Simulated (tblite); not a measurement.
# C2H6OS (SMILES CS(C)=O) at IPEA1-xTB

Aim: the solvation energy at fixed shape (GBSA, benzene) of C2H6OS at IPEA1-xTB, from 2 runs. The job is set up through a Python script.

Program for the calculation: tblite 0.8.0.

2 further runs of the same task are left out: 2 set aside as unsound or not needed.

**Experimental background.**

Gas-phase dimethyl sulfoxide: structure, electrical properties and enthalpy of formation

Microwave spectroscopy of the free molecule, in work of 1969 quoted by a reference work, gives substitution (rs) bond lengths of 1.485 ± 0.007 Å for S=O and 1.799 ± 0.007 Å for S–C [1]. The accompanying angles are 96.6 ± 0.3° for C–S–C and 106.5 ± 0.3° for C–S=O [1]. They describe a pyramidal arrangement about sulfur, with the two methyl groups closer together in angle than either is to oxygen.

For the electrical properties, reference works give a total dipole moment of 3.96 D for the gas [2][3]. Since such works often copy one another, their agreement is not independent confirmation. The mean molecular polarisability is compiled as 7.99 Å³ at 298 K [2]; this is a polarisability volume, to be multiplied by 4πε₀ for SI units. Both quantities suit a general comparison better than a fine test.

Thermochemical data, again compiled, put the standard enthalpy of formation of the gas from the elements at −150.46 kJ/mol [4]. A static total energy cannot be set directly beside it: the molecule's zero-point energy, roughly 2 eV, lowers the atomisation energy, and thermal terms must also be included.

Sources

[1] a printed reference work, on gas-phase molecular structures of small organic molecules
[2] a printed reference work, on solvent effects in anion coordination chemistry
[3] a printed reference work, on electric dipole moments of carbon-containing molecules
[4] a printed reference work, on thermodynamic data of sulfur compounds

The runs below aren't set against these values.

### Step 1. Starting point

C2H6OS has 10 atoms, charge 0, and is taken as a singlet. SMILES: `CS(C)=O`. The coordinates come from a GFN2-xTB relaxation.

Bond lengths: C1–S2 1.851 Å, S2–C3 1.851 Å, S2–O4 1.461 Å, C1–H5 1.085 Å, C1–H6 1.084 Å, C1–H7 1.084 Å, C3–H8 1.083 Å, C3–H9 1.084 Å, C3–H10 1.085 Å. Some angles: C1–S2–C3 94.6°, C1–S2–O4 105.9°, C3–S2–O4 105.9°, S2–C1–H5 107.5°, S2–C1–H6 109.6°, S2–C1–H7 108.7°, S2–C3–H8 109.6°, S2–C3–H9 108.6°, S2–C3–H10 107.5°, H5–C1–H6 109.7°.

### Step 2. A calculation of the kind “dissociation” at IPEA1-xTB

The input, script.py:

```python
import json
import numpy as np
from tblite.interface import Calculator
from tblite.interface import symbols_to_numbers

geometry = """
C     -0.552660     1.037760    -0.719450
S      0.389890    -0.549900    -0.854150
C      0.689940    -0.700900     0.965890
O     -0.597940    -1.575210    -1.183640
H     -0.896530     1.299410    -1.714730
H     -1.404890     0.899740    -0.063760
H      0.112120     1.805710    -0.341660
H     -0.257010    -0.695060     1.492080
H      1.318930     0.122760     1.282920
H      1.198160    -1.644290     1.136500
"""
lines = [l.split() for l in geometry.strip().splitlines()]
symbols = [l[0] for l in lines]
numbers = np.array(symbols_to_numbers(symbols))
positions = np.array([l[1:4] for l in lines], float) / 0.5291772

def run(atoms, charge, uhf):
    xtb = Calculator("IPEA1-xTB", numbers[atoms], positions[atoms], charge=charge, uhf=uhf)
    xtb.set("verbosity", 0)
    return xtb.singlepoint()

sp = run(list(range(len(numbers))), 0, 0)
a, b = [0, 1, 3, 4, 5, 6], [2, 7, 8, 9]  # atoms on either side of the bond
channels = [[0, 1, 0, 1], [1, 0, -1, 0], [-1, 0, 1, 0]]  # charge and unpaired electrons of a, then of b
print(f"whole molecule: E = {sp.get('energy'):.8f} Eh")
print("fragment a:", " ".join(symbols[i] for i in a), "  fragment b:", " ".join(symbols[i] for i in b))
de = []
for qa, na, qb, nb in channels:
    ea, eb = run(a, qa, na).get("energy"), run(b, qb, nb).get("energy")
    de.append(float(ea + eb - sp.get("energy")))
    print(f"a({qa:+d}, {na}) + b({qb:+d}, {nb}): E(a) = {ea:.6f}, E(b) = {eb:.6f} Eh, snapping energy {de[-1] * 627.5095:.3f} kcal/mol")
out = {k: np.asarray(sp.get(k)).tolist() for k in ("energy", "gradient", "charges", "dipole", "orbital-energies", "orbital-occupations")}
out.update(symbols=symbols, positions=(positions * 0.529177210903).tolist(), snap=de)
json.dump(out, open("results.json", "w"))
```

Launch:

```console
$ python script.py
```

Log:

```text
whole molecule: E = -16.65497634 Eh
fragment a: C S O H H H   fragment b: C H H H
a(+0, 1) + b(+0, 1): E(a) = -12.498837, E(b) = -3.959742 Eh, snapping energy 123.241 kcal/mol
a(+1, 0) + b(-1, 0): E(a) = -11.992173, E(b) = -4.150791 Eh, snapping energy 321.292 kcal/mol
a(-1, 0) + b(+1, 0): E(a) = -12.735404, E(b) = -3.419493 Eh, snapping energy 313.804 kcal/mol
```

It took 0.38 s on 1 thread of Intel Xeon at 2.50GHz (Skylake/Cascade Lake), shared host.

### Step 3. A calculation of the kind “dissociation” at IPEA1-xTB (GBSA benzene)

The input, molecule.sdf:

```

     RDKit          3D

 10  9  0  0  0  0  0  0  0  0999 V2000
   -0.5527    1.0378   -0.7194 C   0  0  0  0  0  0  0  0  0  0  0  0
    0.3899   -0.5499   -0.8542 S   0  0  0  0  0  0  0  0  0  0  0  0
    0.6899   -0.7009    0.9659 C   0  0  0  0  0  0  0  0  0  0  0  0
   -0.5979   -1.5752   -1.1836 O   0  0  0  0  0  0  0  0  0  0  0  0
   -0.8965    1.2994   -1.7147 H   0  0  0  0  0  0  0  0  0  0  0  0
   -1.4049    0.8997   -0.0638 H   0  0  0  0  0  0  0  0  0  0  0  0
    0.1121    1.8057   -0.3417 H   0  0  0  0  0  0  0  0  0  0  0  0
   -0.2570   -0.6951    1.4921 H   0  0  0  0  0  0  0  0  0  0  0  0
    1.3189    0.1228    1.2829 H   0  0  0  0  0  0  0  0  0  0  0  0
    1.1982   -1.6443    1.1365 H   0  0  0  0  0  0  0  0  0  0  0  0
  2  1  1  0
  3  2  1  0
  4  2  1  0
  5  1  1  0
  6  1  1  0
  7  1  1  0
  8  3  1  0
  9  3  1  0
 10  3  1  0
M  CHG  2   2   1   4  -1
M  END
$$$$
```

The input, job.py:

```python
import json
import numpy as np
from tblite.interface import Calculator
from rdkit import Chem

mol = Chem.MolFromMolFile("molecule.sdf", removeHs=False, sanitize=False)
symbols = [a.GetSymbol() for a in mol.GetAtoms()]
numbers = np.array([a.GetAtomicNum() for a in mol.GetAtoms()])
positions = mol.GetConformer().GetPositions() / 0.52917721

def run(atoms, charge, uhf):
    xtb = Calculator("IPEA1-xTB", numbers[atoms], positions[atoms], charge=charge, uhf=uhf)
    xtb.set("verbosity", 0)
    xtb.add("gbsa-solvation", "benzene")
    return xtb.singlepoint()

result = run(list(range(len(numbers))), 0, 0)
a, b = [0, 1, 2, 4, 5, 6, 7, 8, 9], [3]  # atoms on either side of the bond
channels = [[0, 0, 0, 0], [1, 1, -1, 1], [-1, 1, 1, 1]]  # charge and unpaired electrons of a, then of b
print(f"whole molecule: E = {result.get('energy'):.8f} Eh")
print("fragment a:", " ".join(symbols[i] for i in a), "  fragment b:", " ".join(symbols[i] for i in b))
de = []
for qa, na, qb, nb in channels:
    ea, eb = run(a, qa, na).get("energy"), run(b, qb, nb).get("energy")
    de.append(float(ea + eb - result.get("energy")))
    print(f"a({qa:+d}, {na}) + b({qb:+d}, {nb}): E(a) = {ea:.6f}, E(b) = {eb:.6f} Eh, snapping energy {de[-1] * 27.211386:.3f} eV")
out = {k: np.asarray(result.get(k)).tolist() for k in ("energy", "gradient", "charges", "dipole", "orbital-energies", "orbital-occupations")}
out.update(symbols=symbols, positions=(positions * 0.529177210903).tolist(), snap=de)
json.dump(out, open("results.json", "w"))
```

Launch:

```console
$ python job.py
```

Log:

```text
whole molecule: E = -16.66344518 Eh
fragment a: C S C H H H H H H   fragment b: O
a(+0, 0) + b(+0, 0): E(a) = -11.969928, E(b) = -4.314266 Eh, snapping energy 10.320 eV
a(+1, 1) + b(-1, 1): E(a) = -11.531805, E(b) = -4.686640 Eh, snapping energy 12.109 eV
a(-1, 1) + b(+1, 1): E(a) = -12.173100, E(b) = -3.644746 Eh, snapping energy 23.010 eV
```

Wall time 0.47 s (1 thread of Intel Xeon at 2.50GHz (Skylake/Cascade Lake), shared host).

### Step 4. Summary of results

At IPEA1-xTB:

```
                                        quantity         value
                         gas phase: total energy  -16.65498 Eh
                        gas phase: dipole moment        3.85 D
                          gas phase: HOMO energy     -11.39 eV
                          gas phase: LUMO energy      -5.77 eV
                        gas phase: HOMO–LUMO gap       5.62 eV
             gas phase: largest force on an atom    1.347 eV/Å
                     GBSA, benzene: total energy  -16.66345 Eh
                    GBSA, benzene: dipole moment        4.25 D
                      GBSA, benzene: HOMO energy     -11.49 eV
                      GBSA, benzene: LUMO energy      -5.67 eV
                    GBSA, benzene: HOMO–LUMO gap       5.81 eV
         GBSA, benzene: largest force on an atom    1.615 eV/Å
energy change from gas to solvent at fixed shape     -0.230 eV
```

**Reading.** The solvent model (GBSA, benzene) lowers the energy by 0.23 eV (−5.3 kcal/mol) at the same shape. The largest force (GBSA, benzene) is 1.62 eV/Å: the shape isn't a stationary point for this species at this level. The largest force (gas phase) is 1.35 eV/Å: the shape isn't a stationary point for this species at this level. Mulliken charges (GBSA, benzene) run from -0.36 on O4 to +0.19 on S2.
